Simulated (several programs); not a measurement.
## What each method gives for SrCl2 (fluorite)

Measured values to be reproduced:
- volume: 28.46 Å³ an atom (from the lattice constants; cubic a; a printed reference work on crystal structures of oxides and slag components)

SrCl2 built on the fluorite prototype, relaxed with r2SCAN in the unnamed code, was computed with several methods. Space group Fm-3m (No. 225), cubic; conventional cell a = 6.995 Å, 28.53 Å³ an atom. Sr is surrounded by 8 Cl at 3.03 Å; Cl is surrounded by 4 Sr at 3.03 Å. Calculated for a static, non-magnetic cell.

```cif
data_structure
_symmetry_space_group_name_H-M 'Fm-3m'
_symmetry_Int_Tables_number 225
_cell_length_a 6.9954
_cell_length_b 6.9954
_cell_length_c 6.9954
_cell_angle_alpha 90.000
_cell_angle_beta 90.000
_cell_angle_gamma 90.000
_cell_volume 342.33
loop_
_atom_site_label
_atom_site_type_symbol
_atom_site_symmetry_multiplicity
_atom_site_Wyckoff_symbol
_atom_site_fract_x
_atom_site_fract_y
_atom_site_fract_z
_atom_site_occupancy
Sr1 Sr 4 a 0.00000 0.00000 0.00000 1
Cl1 Cl 8 c 0.25000 0.75000 0.75000 1
```

Gaps and times are for a single point on this cell; volume and bulk modulus come from each method's own relaxation or energy curve at fixed shape. Times are rough, from shared hosts (Arm Neoverse V2). PM6 (MOPAC), PM7 (MOPAC), GFN1-xTB (tblite), GFN2-xTB (tblite) treat a cluster of cells at its zone centre, which samples few k points: where these miss a band edge, the gap comes out too large for that reason alone. Gaps from k meshes are read at a limited set of points (mesh, symmetry points, PBE's band edges), so each method's own least gap may be somewhat smaller. xTB and the PM methods were fitted mostly to molecules, and can miss a solid's gap by electronvolts. Minimal bases can be far off for gaps. Times of the plane-wave ladder aren't listed, since it ran on unlike processors and cards. GLLB-SC's gap includes the derivative discontinuity. G0W0 is at finite bands, cutoff and mesh. d marks a direct gap, i an indirect one (no mark: not told apart), a dash a value that wasn't computed or didn't pass its checks.

```csv
method,kind,gap (eV),own volume (Å³/atom),bulk modulus (GPa),atoms computed,processor time
light PBE (260 eV and a coarse mesh),light plane-wave,5.30 i,–,–,3,0.54 s
PBE,semilocal,5.31 i,29.09,34,3,–
PBE/SZV (CP2K),small basis,3.93 i,–,–,3,–
r2SCAN,semilocal,5.94 i,28.53,38,3,–
GFN2-xTB (tblite),tight binding,3.39,–,–,cluster,–
PBE/single zeta (GPAW),small basis,5.21 i,–,–,3,–
PBE/DZVP (CP2K),small basis,5.25 i,29.40,34,3,–
GFN1-xTB (tblite),tight binding,4.69,–,–,cluster,–
PBE+SOC,semilocal,5.31 i,–,–,3,–
PM6 (MOPAC),semi-empirical,8.56,–,–,cluster,–
PM7 (MOPAC),semi-empirical,10.78,–,–,cluster,–
GLLB-SC (GPAW),model potential,9.29,–,–,3,–
G0W0@r2SCAN (140 eV screening cutoff),many-body,7.78,–,–,3,–
PBE0,hybrid,7.32 i,–,–,3,–
HSE06,hybrid,6.59 i,–,–,3,–
G0W0@PBE (210 eV screening cutoff),many-body,7.54,–,–,3,–
```

Against HSE06 (6.59 eV) and with closed or daggered gaps left aside, the nearest gap at the points sampled is that of r2SCAN (-0.65 eV) and the farthest that of PM7 (MOPAC) (+4.19 eV). HSE06 is only a yardstick of convenience: for gaps this wide it usually falls short of measured ones, so a larger value can be the better one.

Volumes against r2SCAN's: PBE +2.0 %, PBE/DZVP (CP2K) +3.1 %.

Comparison with experiment:
- Volume, measured 28.46 Å³ an atom: PBE +2.2 %, r2SCAN +0.2 %, PBE/DZVP (CP2K) +3.3 %.
The calculations are for a static lattice; samples hold vibrations, temperature and, in optical gaps, excitons. A measured value is shown where most reports agree with it, and only for the quantities listed.

Only the rows marked +SOC include spin-orbit coupling.
